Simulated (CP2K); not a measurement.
**CS (carbon monosulfide) at Pade/SZV-MOLOPT-SR-GTH (core potential)**

Aim: the vertical ionisation energy of CS (carbon monosulfide) at Pade/SZV-MOLOPT-SR-GTH (core potential), from 2 runs. 

The calculation is run with CP2K 2026.2.

8 further runs of the same task are left out: 7 that didn't finish, 1 set aside as unsound or not needed.

**What is known from experiment.**

Carbon monosulfide is a diatomic molecule, described here in the gas phase. The values are compiled ones from reference works.

The equilibrium distance between carbon and sulfur is given as 1.53 Å [5], and a second compilation puts the bond length at 1.5349 Å [7], which rounds to the same figure. The rotational constant of the vibrational ground state, B₀, is 0.817085 cm⁻¹ [9]. Zero-point vibration makes B₀ smaller, by roughly 0.4 %, than the constant Bₑ that follows from a calculated equilibrium bond length.

The electric dipole moment is listed as 1.958 D [4] and as 1.98 D [5], a difference of about 0.02 D.

For the first ionisation energy, one compilation gives 11.33 ± 0.01 eV [1] and another 11.71 eV [2]. The higher figure is an old one and lies well above the usual value of about 11.3 eV, so the lower is to be preferred. Electron spectroscopy gives a vertical ionisation energy of 11.4 eV for the outermost valence shell [3]; this refers to ionisation at the geometry of the neutral molecule, and is to be compared with a calculation in which the ion is not allowed to relax. The electron affinity is small, at 0.21 eV [6] or 0.20 eV [2].

The energy needed to break the molecule into its atoms is listed as 173.6 ± 3.5 kcal/mol [7], an old value; more recent work places it slightly lower. The proton affinity, which measures the energy released when the gaseous molecule takes up a proton, is 791.5 kJ/mol [8].

Sources

[1] a printed reference work, on ionization potentials of gas-phase molecules
[2] a printed reference work, on absolute electronegativity and hardness of atoms and ligands
[3] a printed reference work, on molecular photoionization in astrophysics and aeronomy
[4] a printed reference work, on electric dipole moments of small molecules
[5] a printed reference work, on bond lengths and dipole moments of small molecules
[6] a printed reference work, on molecular dipole moments, polarizabilities and electron affinities
[7] a printed reference work, on bond lengths and energies of heteronuclear diatomics
[8] a printed reference work, on gas-phase proton affinities of small molecules
[9] a printed reference work, on infrared, rotational and Raman spectroscopy of small molecules

This is context; the session makes no direct comparison.

**1. The system as given**

CS: 2 atoms, total charge 0, spin state singlet. As SMILES, `[C-]#[S+]`. Geometry: the measured bond length.

Bond lengths: C1–S2 1.535 Å.

**2. The energy at Pade/SZV-MOLOPT-SR-GTH (core potential)**

Input file run.inp:

```
&GLOBAL
   PROJECT_NAME run
   RUN_TYPE ENERGY
   PRINT_LEVEL MEDIUM
&END GLOBAL
&FORCE_EVAL
   METHOD QUICKSTEP
   &DFT
      BASIS_SET_FILE_NAME BASIS_MOLOPT
      POTENTIAL_FILE_NAME GTH_POTENTIALS
      &QS
         METHOD GPW
         EPS_DEFAULT 1.0E-10
      &END QS
      &MGRID
         CUTOFF 400
         REL_CUTOFF 50
         NGRIDS 4
      &END MGRID
      &POISSON
         PERIODIC NONE
         POISSON_SOLVER MULTIPOLE
      &END POISSON
      &SCF
         SCF_GUESS ATOMIC
         EPS_SCF 1.0E-06
         MAX_SCF 80
         ADDED_MOS 10
         &DIAGONALIZATION
            ALGORITHM STANDARD
         &END DIAGONALIZATION
         &MIXING
            METHOD DIRECT_P_MIXING
            ALPHA 0.4
         &END MIXING
      &END SCF
      &XC
         &XC_FUNCTIONAL PADE
         &END XC_FUNCTIONAL
      &END XC
      &PRINT
         &MOMENTS
            PERIODIC F
            REFERENCE COM
            MAX_MOMENT 1
         &END MOMENTS
         &MO ON
            ENERGIES T
            OCCUPATION_NUMBERS T
            NDIGITS 6
            &EACH
               QS_SCF 0
            &END EACH
            ADD_LAST NUMERIC
         &END MO
         &HIRSHFELD OFF
         &END HIRSHFELD
      &END PRINT
   &END DFT
   &SUBSYS
      &CELL
         ABC 7 7 8.5
         PERIODIC NONE
      &END CELL
      &COORD
         C      0.000000     0.000000     0.000000
         S      0.000000     0.000000     1.534941
      &END COORD
      &TOPOLOGY
         &CENTER_COORDINATES
         &END CENTER_COORDINATES
      &END TOPOLOGY
      &KIND C
         BASIS_SET SZV-MOLOPT-SR-GTH-q4
         POTENTIAL GTH-PADE-q4
      &END KIND
      &KIND S
         BASIS_SET SZV-MOLOPT-SR-GTH-q6
         POTENTIAL GTH-PADE-q6
      &END KIND
   &END SUBSYS
&END FORCE_EVAL
```

Command:

```console
OMP_NUM_THREADS=1 cp2k.psmp -i run.inp > run.out 2>&1
```

Output:

```text
CP2K| version string:                                       CP2K version 2026.2
[...]
 GLOBAL| Method name                                                        CP2K
[...]
 GLOBAL| Run type                                                         ENERGY
[...]
 *** WARNING in qs_environment.F:2210 :: More added MOs requested than     ***
 *** available. The full set of unoccupied MOs will be used. Use           ***
 *** 'ADDED_MOS -1' to always use all available MOs and to get rid of this ***
[...]
 DFT| Spin restricted Kohn-Sham (RKS) calculation                            RKS
 DFT| Multiplicity                                                             1
[...]
 DFT| Charge                                                                   0
[...]
 FUNCTIONAL| PADE:
 QS| Method:                                                                 GPW
[...]
 QS| Density cutoff [a.u.]:                                                200.0
[...]
 QS| Relative density cutoff [a.u.]:                                        25.0
[...]
                             - Atoms:                                          2
[...]
                             - Spherical basis functions:                      8
[...]
 Number of electrons:                                                         10
[...]
     1 P_Mix/Diag. 0.40E+00    0.1     0.81348342       -15.3630755454 -1.54E+01
[...]
    24 DIIS/Diag.  0.57E-07    0.2     0.00000006       -15.5595978879 -6.05E-11
  *** SCF run converged in    24 steps ***
[...]
  Overlap energy of the core charge distribution:               0.00000089329495
  Self energy of the core charge distribution:                -37.11855207797423
  Core Hamiltonian energy:                                     10.34881134434385
  Hartree energy:                                              15.17459690222558
  Exchange-correlation energy:                                 -3.96445494981893
  Total energy:                                               -15.55959788792877
[...]
                     Mulliken Population Analysis
 #  Atom  Element  Kind  Atomic population                           Net charge
       1     C        1          4.279488                             -0.279488
       2     S        2          5.720512                              0.279488
 # Total charge                             10.000000                 -0.000000
[...]
  Dipole moment [Debye]
    X=  0.3319707E-10 Y=  0.3319962E-10 Z=  0.2041614E+01  Total=      2.0416141
 ENERGY| Total FORCE_EVAL ( QS ) energy [hartree]            -15.559597887928771
[...]
```

Wall time 4.8 s (1 thread of Arm Neoverse V1, shared host); peak memory 0.41 GiB.

**3. The doublet cation at the same level**

Input file qs.inp:

```
&GLOBAL
    PROJECT_NAME qs
    RUN_TYPE ENERGY
    PRINT_LEVEL MEDIUM
&END

&FORCE_EVAL
    METHOD Quickstep
    &DFT
        BASIS_SET_FILE_NAME BASIS_MOLOPT
        POTENTIAL_FILE_NAME GTH_POTENTIALS
        CHARGE 1
        MULTIPLICITY 2
        UNRESTRICTED_KOHN_SHAM T
        &QS
            METHOD GPW
            EPS_DEFAULT 1.0E-10
        &END
        &MGRID
            CUTOFF 400
            REL_CUTOFF 50
            NGRIDS 4
        &END
        &POISSON
            PERIODIC NONE
            POISSON_SOLVER MULTIPOLE
        &END
        &SCF
            SCF_GUESS ATOMIC
            EPS_SCF 1.0E-06
            MAX_SCF 50
            &OT ON
                MINIMIZER CG
                PRECONDITIONER FULL_ALL
            &END
            &OUTER_SCF
                EPS_SCF 1.0E-06
                MAX_SCF 8
            &END
        &END
        &XC
            &XC_FUNCTIONAL PADE
            &END
        &END
        &PRINT
            &MOMENTS
                PERIODIC F
                REFERENCE COM
                MAX_MOMENT 1
            &END
            &MO_CUBES
                NLUMO 1
                NHOMO -1
                WRITE_CUBE F
            &END
            &HIRSHFELD OFF
            &END
        &END
    &END
    &SUBSYS
        &CELL
            ABC [angstrom] 7 7 8.5
            PERIODIC NONE
        &END
        &COORD
            UNIT bohr
            C      0.0000000     0.0000000     0.0000000
            S      0.0000000     0.0000000     2.9006181
        &END
        &TOPOLOGY
            &CENTER_COORDINATES
            &END
        &END
        &KIND C
            BASIS_SET SZV-MOLOPT-SR-GTH-q4
            POTENTIAL GTH-PADE-q4
        &END
        &KIND S
            BASIS_SET SZV-MOLOPT-SR-GTH-q6
            POTENTIAL GTH-PADE-q6
        &END
    &END
&END
```

Command:

```console
OMP_NUM_THREADS=1 cp2k.psmp -i qs.inp -o qs.out
```

Output:

```text
CP2K| version string:                                       CP2K version 2026.2
[...]
 GLOBAL| Method name                                                        CP2K
[...]
 GLOBAL| Run type                                                         ENERGY
[...]
 DFT| Spin unrestricted (spin-polarized) Kohn-Sham calculation               UKS
 DFT| Multiplicity                                                             2
[...]
 DFT| Charge                                                                   1
[...]
 FUNCTIONAL| PADE:
 QS| Method:                                                                 GPW
[...]
 QS| Density cutoff [a.u.]:                                                200.0
[...]
 QS| Relative density cutoff [a.u.]:                                        25.0
[...]
                             - Atoms:                                          2
[...]
                             - Spherical basis functions:                      8
[...]
 Number of electrons:                                                          5
[...]
     1 OT CG       0.15E+00    0.3     0.18255648       -14.8365306696 -1.48E+01
[...]
    26 OT CG       0.12E+00    0.4     0.00000062       -15.2609055135 -1.49E-11
  *** SCF run converged in    26 steps ***
[...]
  Overlap energy of the core charge distribution:               0.00000089329514
  Self energy of the core charge distribution:                -37.11855207797423
  Core Hamiltonian energy:                                      9.20556351366563
  Hartree energy:                                              16.13325774786292
  Exchange-correlation energy:                                 -3.48117559031888
  Total energy:                                               -15.26090551346942
[...]
                     Mulliken Population Analysis
 #  Atom  Element  Kind  Atomic population (alpha,beta) Net charge  Spin moment
       1     C        1         2.512231     1.314395     0.173374     1.197836
       2     S        2         2.487769     2.685605     0.826626    -0.197836
 # Total charge and spin        5.000000     4.000000     1.000000     1.000000
[...]
  Dipole moment [Debye]
    X=  0.2482743E-05 Y= -0.2773493E-05 Z= -0.4409306E+00  Total=      0.4409306
[...]
 HOMO - LUMO gap [eV] :    3.231760
 ENERGY| Total FORCE_EVAL ( QS ) energy [hartree]            -15.260905513469417
[...]
```

Wall time 17 s (1 thread of Arm Neoverse V1, shared host); peak memory 0.45 GiB.

**4. Results**

Level: Pade/SZV-MOLOPT-SR-GTH (core potential).

| quantity | value |
| --- | --- |
| singlet CS: total energy | -15.55960 Eh |
| singlet CS: dipole moment | 2.04 D |
| singlet CS: HOMO energy | -2.54 eV |
| singlet CS: LUMO energy | 0.53 eV |
| singlet CS: HOMO–LUMO gap | 3.07 eV |
| doublet cation: total energy | -15.26091 Eh |
| doublet cation: HOMO energy (highest over α and β) | -16.25 eV |
| doublet cation: LUMO energy (lowest over α and β) | -13.27 eV |
| doublet cation: ⟨S²⟩ | 0.800 |
| vertical ionisation energy (to the doublet cation) | 8.128 eV |

What this shows: Removing an electron at fixed nuclei costs 8.13 eV (784 kJ/mol). −ε(HOMO) before ionisation, 2.54 eV, is 5.59 eV below this ionisation energy. In a minimal basis such a difference can be off by several eV, whatever the method.
